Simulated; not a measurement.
**Lu on several prototypes: ranking of structure types by relaxed energy, by script**

Computed with an electronic-structure code, driven from Python. Level of theory: DFT PBEsol, plane waves, PAW.

### 1 The system

Lu Fd-3m: It takes space group Fd-3m (No. 227, cubic). Conventional cell: a = 6.740 Å, b = 6.740 Å, c = 6.740 Å, α = 90.00°, β = 90.00°, γ = 90.00°. Lu (site symmetry -43m) has 4 Lu at 2.92 Å as nearest neighbours.

Lu P6_3/mmc: It takes space group P6_3/mmc (No. 194, hexagonal). The conventional cell has a = 3.470 Å, b = 3.470 Å, c = 5.667 Å, α = 90.00°, β = 90.00°, γ = 120.00°. Around Lu (site symmetry -6m2) lie 12 Lu at 3.47 Å.

Lu Im-3m: Symmetry: Im-3m, No. 229, cubic system. Conventional cell: a = 3.890 Å, b = 3.890 Å, c = 3.890 Å, α = 90.00°, β = 90.00°, γ = 90.00°. Around Lu (site symmetry m-3m) lie 8 Lu at 3.37 Å.

Lu Fm-3m: The structure is cubic, space group Fm-3m (No. 225). Conventional cell: a = 4.900 Å, b = 4.900 Å, c = 4.900 Å, α = 90.00°, β = 90.00°, γ = 90.00°. Around Lu (site symmetry m-3m) lie 12 Lu at 3.46 Å.

No structure file is read: the coordinates are typed or built in the script.

### 2 The code

prototypes_lu.py reads:

```python
# -*- coding: utf-8 -*-
"""Structural preference of Lu among simple prototypes."""

import csv

import dft as az
import numpy as np
import spglib


def diamond(a_site, a):
    return (
        az.Lattice.fcc(a)
        .space_group(227, origin_choice=1)
        .atom(a_site, (0, 0, 0))
        .primitive()
    )


def hcp(A, a):
    return (
        az.Lattice.from_parameters(a, a, 1.633 * a, alpha=90, beta=90, gamma=120)
        .space_group(194)
        .atom(A, (1 / 3, 2 / 3, 0.25))
    )


def bcc(first, a):
    return az.Crystal.bcc(first, a=a)


def fcc(A, a):
    return (
        az.Lattice.fcc(a)
        .space_group(225)
        .atom(A, (0, 0, 0))
        .primitive()
    )


def ground_state(name, crystal):
    calc = (
        crystal.calculation()
        .scf(self_checks="low")
        .functional(az.Functional.PBESOL)
        .mixing("anderson", beta=0.1)
        .accuracy("medium")
        .basis(24 * az.Ha)
        .kpoints(spacing=0.26)
        .occupations("fermi_dirac", width=0.1)
        .stress()
        .band_table()
    )
    calc = calc.relax(force_tolerance=0.02, cell=True)
    return calc.run()


def space_group(outcome):
    sites = outcome.report["lattice"]["sites"]
    kinds = sorted({site["symbol"] for site in sites})
    cell = (outcome.lattice.cell_ang, [site["position_frac"] for site in sites], [kinds.index(site["symbol"]) for site in sites])
    return spglib.get_spacegroup(cell, symprec=0.01)


def volume_per_atom(outcome):
    return abs(np.linalg.det(outcome.lattice.cell_ang)) / len(outcome.lattice.sites)

# a is a first guess in angstrom
phases = {}
phases["diamond"] = diamond("Lu", 6.74)
phases["hcp"] = hcp("Lu", 3.47)
phases["bcc"] = bcc("Lu", 3.89)
phases["fcc"] = fcc("Lu", 4.9)

done = {}
for name, crystal in phases.items():
    try:
        done[name] = ground_state(name, crystal)
    except az.NonConvergedError as error:
        print(name, "did not converge:", str(error)[:120])

energy = {name: o.report["energy_sigma0_ev"] / len(o.lattice.sites) for name, o in done.items()}
lowest = min(energy.values())
rows = [(name, len(o.lattice.sites), 1000 * (energy[name] - lowest), space_group(o), volume_per_atom(o)) for name, o in done.items()]
rows.sort(key=lambda row: row[2])
with open("prototypes.csv", "w", newline="") as handle:
    writer = csv.writer(handle)
    writer.writerow(["phase", "atoms", "dE (meV/atom)", "space group", "V (A^3/atom)"])
    writer.writerows([round(v, 4) if isinstance(v, float) else v for v in row] for row in rows)
print(open("prototypes.csv").read())
```

### 3 The run

Command:

```bash
$ python prototypes_lu.py
```

Q: Estimate wall time and peak memory on 1 thread of Arm Neoverse V2, shared host.

About 2 min, with a peak of 0.52 GiB.
